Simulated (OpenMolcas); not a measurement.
# A workflow on triplet NClO, part 2 of 2

OpenMolcas 26.06.

### Step 5. A single-point energy at SC-NEVPT2(4,4)/STO-3G (run 4)

The input, step4.inp:

```
&GATEWAY
 BasLib=$CurrDir
 Coord
 3
 bohr
 O      1.88112787    -0.61612631     0.96876810
 N      0.01107380    -1.04197609    -0.10595694
 Cl    -1.89220167     1.65812129    -0.86281115
 Basis=STO-3G
 Group=NoSym

&SEWARD

&RASSCF
 FileOrb=$CurrDir/step2.RasOrb
 Spin=3
 Nactel=4 0 0
 Inactive=14
 Ras2=4
 OrbListing=Nothing

&CASPT2
 SC-NEVPT2
 Frozen=7
```

The basis set STO-3G is read from a file made from the Basis Set Exchange's data (not shown).

Run with:

```bash
$ export MOLCAS_MEM=1860
$ pymolcas step4.inp > step4.log
```

Output (excerpt; [...] marks lines left out):

```text
[...]
      Basis functions           19
[...]
      Number of active orbitals                  4
[...]
      Spin quantum number                      1.0
[...]
      Active orbitals                            4
[...]
      Number of CSFs                            15
[...]
      Number of root(s) required                 1
[...]
      Convergence after  4 iterations
[...]
      printout of CI-coefficients larger than  0.05 for root  1
      energy=    -582.065313
      conf/sym  1111     Coeff  Weight
             1  2uu0  -0.97376 0.94820
             6  uduu  -0.16129 0.02601
             9  uudu  -0.06622 0.00438
            10  uuud   0.07544 0.00569
            15  0uu2   0.12372 0.01531
      Natural orbitals and occupation numbers for root  1
      sym 1:   1.932904   0.999621   1.000000   0.067475
      ************************************************************************************************************************
      *                                                    Final results                                                     *
[...]
::    RASSCF root number  1 Total energy:   -582.06531307
[...]
      E2 (Variational):          -0.0682650785
[...]
::    SC-NEVPT2 Root  1     Total energy:   -582.13305097
[...]
```

It took 1.2 s on 1 thread of Intel Xeon 6975P-C (Granite Rapids), shared host; peak memory 0.37 GiB.

### Step 6. The energy at MRCI(4,4)/STO-3G (run 5)

The input, step5.input:

```
&GATEWAY
  BasLib
  $CurrDir
  Coord
  3
  bohr
  O      1.88112787    -0.61612631     0.96876810
  N      0.01107380    -1.04197609    -0.10595694
  Cl    -1.89220167     1.65812129    -0.86281115
  Basis
  STO-3G
  Group
  NoSym

&SEWARD

&RASSCF
  FileOrb
  $CurrDir/step2.RasOrb
  Spin
  3
  Nactel
  4 0 0
  Inactive
  14
  Ras2
  4
  OrbListing
  Nothing

&MOTRA
  LumOrb
  Frozen
  7

&GUGA
  Electrons
  18
  Spin
  3
  Inactive
  7
  Active
  4
  CIAll
  1

&MRCI
  SDCI
```

The basis set STO-3G is read from a file made from the Basis Set Exchange's data (not shown).

Run with:

```bash
$ export MOLCAS_MEM=1860
$ pymolcas step5.input > step5.log
```

Output (excerpt; [...] marks lines left out):

```text
[...]
      Basis functions           19
[...]
      Number of active orbitals                  4
[...]
      Spin quantum number                      1.0
[...]
      Active orbitals                            4
[...]
      Number of CSFs                            15
[...]
      Number of root(s) required                 1
[...]
      Convergence after  4 iterations
[...]
      Natural orbitals and occupation numbers for root  1
      sym 1:   1.932904   0.999621   1.000000   0.067475
      ************************************************************************************************************************
      *                                                    Final results                                                     *
[...]
::    RASSCF root number  1 Total energy:   -582.06531307
[...]
       (But an ACPF correction will be computed)
       USE THE DEFAULT ACPF G-VALUE GFAC=  0.11111111111111110
[...]
                      CI ENERGY:  -582.15527055
[...]
                ACPF CORRECTION:    -0.00728288
[...]
      Total electronic charge=   32.000000
      Total            charge=   -0.000000
[...]
     ACPF CORRECTION:     -0.00728288
[...]
  CI State   1     Total energy:   -582.15527055     QDav:     -0.00827700     QACPF:     -0.00728288
[...]
```

It took 2.4 s on 1 thread of Intel Xeon 6975P-C (Granite Rapids), shared host; peak memory 0.37 GiB.

### Step 7. Results

This closing draws on all 2 parts.

| quantity | value |
| --- | --- |
| run 1, UHF/STO-3G: total energy | -582.04031 Eh |
| run 1, UHF/STO-3G: dipole moment | 0.74 D |
| run 1, UHF/STO-3G: HOMO energy (highest over α and β) | -9.48 eV |
| run 1, UHF/STO-3G: LUMO energy (lowest over α and β) | 3.03 eV |
| run 1, UHF/STO-3G: ⟨S²⟩ | 2.071 |
| run 2, CASSCF(4,4)/STO-3G: total energy | -582.06531 Eh |
| run 2, CASSCF(4,4)/STO-3G: dipole moment (CASSCF density) | 0.71 D |
| run 4, SC-NEVPT2(4,4)/STO-3G: total energy | -582.13305 Eh |
| run 4, SC-NEVPT2(4,4)/STO-3G: dipole moment (CASSCF density) | 0.71 D |
| run 5, MRCI(4,4)/STO-3G: total energy | -582.15527 Eh |
| run 5, MRCI(4,4)/STO-3G: dipole moment (CASSCF density) | 0.71 D |
| run 3, CASPT2(4,4)/STO-3G | no result (crashed) |

**Reading.** 1 of the 5 runs did not end normally.
